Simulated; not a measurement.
**HS: composite energy at a relaxed geometry in Python**

Wanted for HS: a composite energy at a relaxed geometry.

Program: the Python package of the program. The levels of theory stand in the script. These are calculated values, not measurements.

**What is known from experiment.**

HS is a diatomic radical with a single S–H σ bond and an unpaired electron in a π orbital that is essentially a sulfur 3p lone-pair orbital. All values here are taken from reference works.

The ground-state bond length is 1.341 Å [9], in line with the usual equilibrium distance. The harmonic frequency of the same state is 2697.0 cm⁻¹ [9]; this is an older value, and later measurements run from about the same figure to some 15 cm⁻¹ above it. The bond dissociation energy D₀ is given as 3.53 eV [8], which is low against the usual value of about 3.6 eV. As a D₀, it is smaller than the well depth of a calculated potential curve by the zero-point energy, about 0.17 eV.

The bond is only weakly polar, with a dipole moment of 0.758 D [7].

Removing an electron from the π shell takes 10.4219 ± 0.0004 eV [4]. Adding one fills that shell and gives closed-shell HS⁻; the electron affinity is listed as 2.319 ± 0.01 eV [5] and as 2.314 eV [6], a difference that lies within the uncertainty of the first.

For the gas-phase enthalpy of formation, the values are 143.0 ± 0.8 kJ/mol at 298 K [3], 138.5 ± 8 kJ/mol at 298 K [2] and 145 ± 20 kJ/mol [1]. They span 6.5 kJ/mol and agree within their uncertainties, the first being much the most tightly bounded.

Sources

[1] a printed reference work, on thermochemical and electrochemical data tables
[2] a printed reference work, on heats of formation of free radicals
[3] a printed reference work, on enthalpies of formation of free radicals
[4] a printed reference work, on ionisation energies of gas-phase atoms and small molecules
[5] a printed reference work, on electron affinities from negative-ion charge transfer reactions
[6] a printed reference work, on electron affinities and ionization of atoms and molecules
[7] a printed reference work, on electric dipole moments of small molecules
[8] a printed reference work, on spectroscopic constants of diatomic molecules
[9] a printed reference work, on ab initio calculations of small molecule properties

The runs below aren't set against these values.

## (1) The system

Bond lengths: S1–H2 1.330 Å.

The script holds or builds the structure itself.

## (2) Script

Contents of hs_composite.py:

```python
"""Relax HS cheaply, then refine its energy."""

from dataclasses import dataclass
import itertools

import dft as az
from ase import Atoms
from ase.data import atomic_numbers, covalent_radii
import numpy as np


@dataclass(frozen=True)
class Settings:
    basis_set: str = "def2-SVP"
    xc: str = "pbe0"


cfg = Settings()

atoms = Atoms(["S", "H"], positions=[
    (0.56801, -0.18567, 0.29209),
    (-0.56801, 0.18567, -0.29209),
])
hs = az.Crystal.molecule_from_ase(atoms)

job = hs.calculation().basis(gaussian=cfg.basis_set).functional(cfg.xc).spin("collinear", total=1)
symbols = [site.symbol for site in hs.cartesian_sites]
start = np.array([site.position_ang for site in hs.cartesian_sites], dtype=float)
rep = job.relax(force_tolerance=0.01, max_steps=100).run(threads=1).report
end = np.array(rep["positions_ang"])
# pairs closer than 1.2 times the sum of covalent radii, before or after
radius = [covalent_radii[atomic_numbers[s]] for s in symbols]
span = lambda where, i, j: np.linalg.norm(where[i] - where[j])
bonded = [(i, j) for i, j in itertools.combinations(range(len(symbols)), 2) if min(span(start, i, j), span(end, i, j)) < 1.2 * (radius[i] + radius[j])]
print("pair        before    after (A)")
for i, j in bonded:
    print(f"{symbols[i]}{i}-{symbols[j]}{j}".ljust(10), f"{span(start, i, j):8.4f} {span(end, i, j):8.4f}")

minimum = az.Crystal.molecule()
for symbol, place in zip(symbols, end):
    minimum = minimum.atom(symbol, place.tolist())
at_minimum = minimum.calculation().spin("collinear", total=1)
# MP2 extrapolated to the basis limit, plus the small-basis difference CCSD(T) - MP2
level = lambda method, basis: at_minimum.basis(gaussian=basis).correlation(method).run(threads=1).report
small, large, cluster = level("mp2", "cc-pVDZ"), level("mp2", "cc-pVTZ"), level("ccsd_t", "cc-pVDZ")
corr = lambda each: (each["free_energy_ev"] - each["reference_energy_ev"]) / 27.211386246
mp2_limit = (27 * corr(large) - 8 * corr(small)) / 19
pieces = {"HF / cc-pVTZ": large["reference_energy_ev"] / 27.211386246, "MP2 correlation, DZ-TZ limit": mp2_limit, "CCSD(T) - MP2 / cc-pVDZ": corr(cluster) - corr(small)}
for name, value in pieces.items():
    print(f"{name:32s} {value:14.6f} Ha")
print(f"{'sum':32s} {sum(pieces.values()):14.6f} Ha")
print("T1 diagnostic", round(cluster["correlation"]["coupled_cluster"]["t1_diagnostic"], 4))
```

## (3) The input behind the calls

The package turns the script's settings into the engine's input (first run):

```yaml
crystal:
  periodic: [false, false, false]
  atoms:
    - { symbol: S, position_ang: [0.56801, -0.18567, 0.29209] }
    - { symbol: H, position_ang: [-0.56801, 0.18567, -0.29209] }
basis:
  gaussian:
    orbitals: def2-SVP
hamiltonian:
  xc: pbe0
magnetization:
  spin_polarized: true
  initial_magnetization: 1.0
relax:
  f_tol: 0.01
  max_steps: 100
```

## (4) Launch

Command:

```sh
> python hs_composite.py
```

Standard output:

```text
pair        before    after (A)
S0-H1        1.3303   1.3536
HF / cc-pVTZ                        -398.104846 Ha
MP2 correlation, DZ-TZ limit          -0.167882 Ha
CCSD(T) - MP2 / cc-pVDZ               -0.023642 Ha
sum                                 -398.296370 Ha
T1 diagnostic 0.008
```

It took 2.6 s on 1 thread of Arm Neoverse V1, shared host; peak memory 0.16 GiB.

## (5) Path of the relaxation of run 0

The steps of the relaxation:

| step | energy from step 1 (eV) | largest force component (eV/Å) |
| --- | --- | --- |
| 1 | 0.0000 | 0.5647 |
| 2 | -0.0066 | 0.2059 |
| 3 | -0.0076 | 0.0063 |

Step 1 is the start.

Before: Bond lengths: S1–H2 1.330 Å.

After: Bond lengths: S1–H2 1.354 Å.

Run 0 is this relaxation; the runs after it count from 1.

## (6) What each run gave

From the records of these 3 runs:

| run | basis | method | energy (eV) | <S²> | iterations in all | CPU time (s) |
| --- | --- | --- | --- | --- | --- | --- |
| 1 | cc-pVDZ | mp2 | -10835.6039 | 0.76 | 29 | 0.13 |
| 2 | cc-pVTZ | mp2 | -10837.1040 | 0.76 | 22 | 0.2 |
| 3 | cc-pVDZ | ccsd_t | -10836.2473 | 0.76 | 57 | 0.35 |

## (7) Outcome

| quantity | value |
| --- | --- |
| T1 diagnostic | 0.008 |
| composite energy | -398.296370 Ha |
| runs compared | 3 |

All 3 runs converged, in 22 to 57 cycles. A T1 diagnostic under about 0.02 supports a single-reference treatment, as here. Run 0: The relaxation took 2 moves; the largest shift is 0.012 Å. The sum leaves out core correlation, relativity, the Hartree-Fock basis error and zero-point energy; a DZ-TZ extrapolation is rough. Inner cores stay frozen, so this is valence correlation. For Al to Cl the sets with a tight d function, cc-pV(X+d)Z, are usual. An extrapolation from small basis sets is rough.
